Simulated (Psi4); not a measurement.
# M06-L/cc-pVDZ (ints tolerance 1e-06, sweep point 3) run of ClF (SMILES FCl)

Aim: the vertical electron affinity of ClF at M06-L/cc-pVDZ (ints tolerance 1e-06, sweep point 3), from 2 runs. 

Program for the calculation: Psi4 1.11.

**What is known from experiment.**

These values for the free ClF molecule come from reference works and suit a general check of a calculation better than a fine test.

The equilibrium Cl–F distance is given as $1.63$ Å [4], and a second compilation has $1.6281$ Å [5]. The two agree on rounding, and the equilibrium distance can be set directly beside a computed energy minimum.

For the bond dissociation energy, the compiled values are $61.0$ kcal/mol at 298 K [1], $60.5$ kcal/mol [2] and $60.3$ kcal/mol [3], a span of $0.7$ kcal/mol. A static bond energy computed without spin-orbit coupling lies above the 0 K dissociation energy by roughly 2 kcal/mol, about half of it zero-point energy and half the spin-orbit lowering of the free atoms, while the 298 K enthalpy is itself roughly 1 kcal/mol above the 0 K value.

The formation enthalpies agree less well. At 298 K one compilation gives $-13.5$ kcal/mol [10] and another $-50.3$ kJ/mol [11], or about $-12$ kcal/mol; an old value for 0 K is $-12.12 \pm 0.6$ kcal/mol [9]. The quantity hardly changes between these temperatures, so all three can be compared. Taken with the well-known enthalpies of the free atoms, the 298 K bond energy implies about $-13$ kcal/mol, which favours the more negative figure; the other two are doubtful.

The dipole moment is $0.88$ D [4] or $0.89$ D [6], which tests the magnitude of a computed dipole to about a hundredth of a debye.

The quadrupole coupling constant $eqQ$ of $^{35}$Cl is $-146.0$ MHz [8], and the same magnitude appears unsigned in another compilation [7]. A computed field gradient at chlorine must first be converted with a nuclear quadrupole moment, whose adopted value affects the comparison.

Sources

[1] a printed reference work, on bond dissociation energies of gaseous molecules
[2] a printed reference work, on bond properties of heteronuclear diatomic molecules
[3] a printed reference work, on bond lengths and energies of heteronuclear diatomics
[4] a printed reference work, on bond lengths and dipole moments of small molecules
[5] a printed reference work, on bond force constants and lengths of diatomic molecules
[6] a printed reference work, on preparation and properties of halogen fluorides
[7] a printed reference work, on nuclear quadrupole coupling in diatomic halides
[8] a printed reference work, on nuclear quadrupole coupling constants in molecules
[9] a printed reference work, on enthalpies of formation of small gas molecules
[10] a printed reference work, on thermodynamic properties of gaseous interhalogen compounds
[11] a printed reference work, on standard thermodynamic properties of inorganic substances

The runs below aren't set against these values.

### Step 1. Starting point

The species is ClF (2 atoms), meant as a singlet with charge 0. As SMILES, `FCl`. Geometry: relaxed at GFN2-xTB.

Bond lengths: F1–Cl2 1.682 Å.

### Step 2. A single-point energy at M06-L/cc-pVDZ (ints tolerance 1e-06, sweep point 3)

input.dat

```
memory 1.6 GB

molecule molecule1 {
  0 1
  F      0.00000000     0.00000000     0.00000000
  Cl     0.00000000     0.00000000     3.17899177
  units bohr
  symmetry c1
}

set basis cc-pVDZ
set reference rks
set puream true
set scf_type direct
set dft_radial_points 99
set dft_spherical_points 590
set ints_tolerance 1e-06
set maxiter 60

result, w = energy('m06-l', return_wfn=True)
print_variables()
```

The run is started by

```
$ psi4 input.dat output.dat -n 1
```

output.dat:

```text
[...]
  Running in c1 symmetry.
[...]
  Nuclear repulsion =   48.128466844064846
[...]
  Multiplicity = 1
[...]
  Nalpha       = 13
  Nbeta        = 13
[...]
    Number of basis functions: 32
[...]
   @DF-RKS iter   1:  -559.92218535939048   -1.58296e-01   7.20839e-03 DIIS/ADIIS
[...]
   @RKS iter  11:  -559.93949498928305   -2.19870e-10   9.36951e-07 DIIS
[...]
    Orbital Energies [Eh]
    ---------------------
    Doubly Occupied:
       1A   -101.274613     2A    -24.563949     3A     -9.491365
       4A     -7.207417     5A     -7.185335     6A     -7.185335
       7A     -1.199948     8A     -0.803610     9A     -0.496399
      10A     -0.426245    11A     -0.426245    12A     -0.299520
      13A     -0.299520
[...]
  @RKS Final Energy:  -559.93949498928305
   => Energetics <=
    Nuclear Repulsion Energy =             48.1284668440648460
    One-Electron Energy =                -869.9854393434919757
    Two-Electron Energy =                 300.5620135935532176
    DFT Exchange-Correlation Energy =     -38.6445360834091360
    Empirical Dispersion Energy =           0.0000000000000000
    VV10 Nonlocal Energy =                  0.0000000000000000
    Total Energy =                       -559.9394949892830482
[...]
 Multipole Moments:
 ------------------------------------------------------------------------------------
     Multipole            Electronic (a.u.)      Nuclear  (a.u.)        Total (a.u.)
 ------------------------------------------------------------------------------------
 L = 1.  Multiply by 2.5417464519 to convert [e a0] to [Debye]
 Dipole X            :         -0.0000000            0.0000000           -0.0000000
 Dipole Y            :          0.0000000            0.0000000            0.0000000
 Dipole Z            :         -0.0729006            0.4861613            0.4132607
 Magnitude           :                                                    0.4132607
[...]
```

Run time: 3.3 s. Hardware: 1 thread of AMD EPYC 9R45 (Zen 5), shared host; peak memory 0.51 GiB.

### Step 3. The doublet anion at the same level

clf.inp

```
memory 1600 MB

molecule system {
  -1 2
  F      0.00000000     0.00000000     0.00000000
  Cl     0.00000000     0.00000000     3.17899177
  units bohr
  symmetry c1
}

set {
  basis cc-pVDZ
  reference uks
  puream true
  scf_type direct
  dft_radial_points 99
  dft_spherical_points 590
  ints_tolerance 1e-06
  maxiter 150
}

energy_value, wavefunction = energy("m06-l", return_wfn=True)
```

The run is started by

```
$ psi4 clf.inp clf.out -n 1
```

clf.out:

```text
[...]
  Running in c1 symmetry.
[...]
  Nuclear repulsion =   48.128466844064846
[...]
  Multiplicity = 2
[...]
  Nalpha       = 14
  Nbeta        = 13
[...]
    Number of basis functions: 32
[...]
   @DF-UKS iter   1:  -559.85180056233332   -8.79111e-02   1.50421e-02 DIIS/ADIIS
[...]
   @UKS iter  12:  -559.94267150947894   -1.38959e-09   2.65740e-07 DIIS
[...]
   @S^2 Observed:                7.515761628E-01
[...]
    Orbital Energies [Eh]
    ---------------------
    Alpha Occupied:
       1A   -100.879073     2A    -24.144781     3A     -9.096952
       4A     -6.807770     5A     -6.795189     6A     -6.795189
       7A     -0.835542     8A     -0.454686     9A     -0.148227
      10A     -0.074224    11A     -0.074224    12A      0.042334
      13A      0.042334    14A      0.165146
    Alpha Virtual:
      15A      0.778128    16A      0.824291    17A      0.824291
      18A      0.893571    19A      0.976608    20A      0.976608
      21A      1.005603    22A      1.005605    23A      1.187202
      24A      1.531015    25A      1.531015    26A      1.535877
[...]
  @UKS Final Energy:  -559.94267150947894
   => Energetics <=
    Nuclear Repulsion Energy =             48.1284668440648460
    One-Electron Energy =                -879.8007210301334453
    Two-Electron Energy =                 310.8141087130026108
    DFT Exchange-Correlation Energy =     -39.0845260364129530
    Empirical Dispersion Energy =           0.0000000000000000
    VV10 Nonlocal Energy =                  0.0000000000000000
    Total Energy =                       -559.9426715094789415
[...]
 Multipole Moments:
 ------------------------------------------------------------------------------------
     Multipole            Electronic (a.u.)      Nuclear  (a.u.)        Total (a.u.)
 ------------------------------------------------------------------------------------
 L = 1.  Multiply by 2.5417464519 to convert [e a0] to [Debye]
 Dipole X            :         -0.0000000            0.0000000           -0.0000000
 Dipole Y            :         -0.0000000            0.0000000           -0.0000000
 Dipole Z            :         -0.5076902            0.4861613           -0.0215290
 Magnitude           :                                                    0.0215290
[...]
```

Run time: 4.5 s. Hardware: 1 thread of AMD EPYC 9R45 (Zen 5), shared host; peak memory 0.5 GiB.

### Step 4. Outcome

At M06-L/cc-pVDZ (ints tolerance 1e-06, sweep point 3):

```
                                         quantity          value
                        singlet ClF: total energy  -559.93949 Eh
                       singlet ClF: dipole moment         1.05 D
                         singlet ClF: HOMO energy       -8.15 eV
                         singlet ClF: LUMO energy       -4.51 eV
                       singlet ClF: HOMO–LUMO gap        3.64 eV
                      doublet anion: total energy  -559.94267 Eh
doublet anion: HOMO energy (highest over α and β)        4.49 eV
 doublet anion: LUMO energy (lowest over α and β)        6.26 eV
                              doublet anion: ⟨S²⟩          0.752
vertical electron affinity (to the doublet anion)       0.086 eV
```

In words: At fixed nuclei the extra electron is bound by 0.09 eV (8.3 kJ/mol). The basis has no diffuse functions, so the error can pass this value. The HOMO (doublet anion) lies at positive energy, 4.49 eV, as semi-local functionals often give for anions; only total energies tell whether the electron is bound.
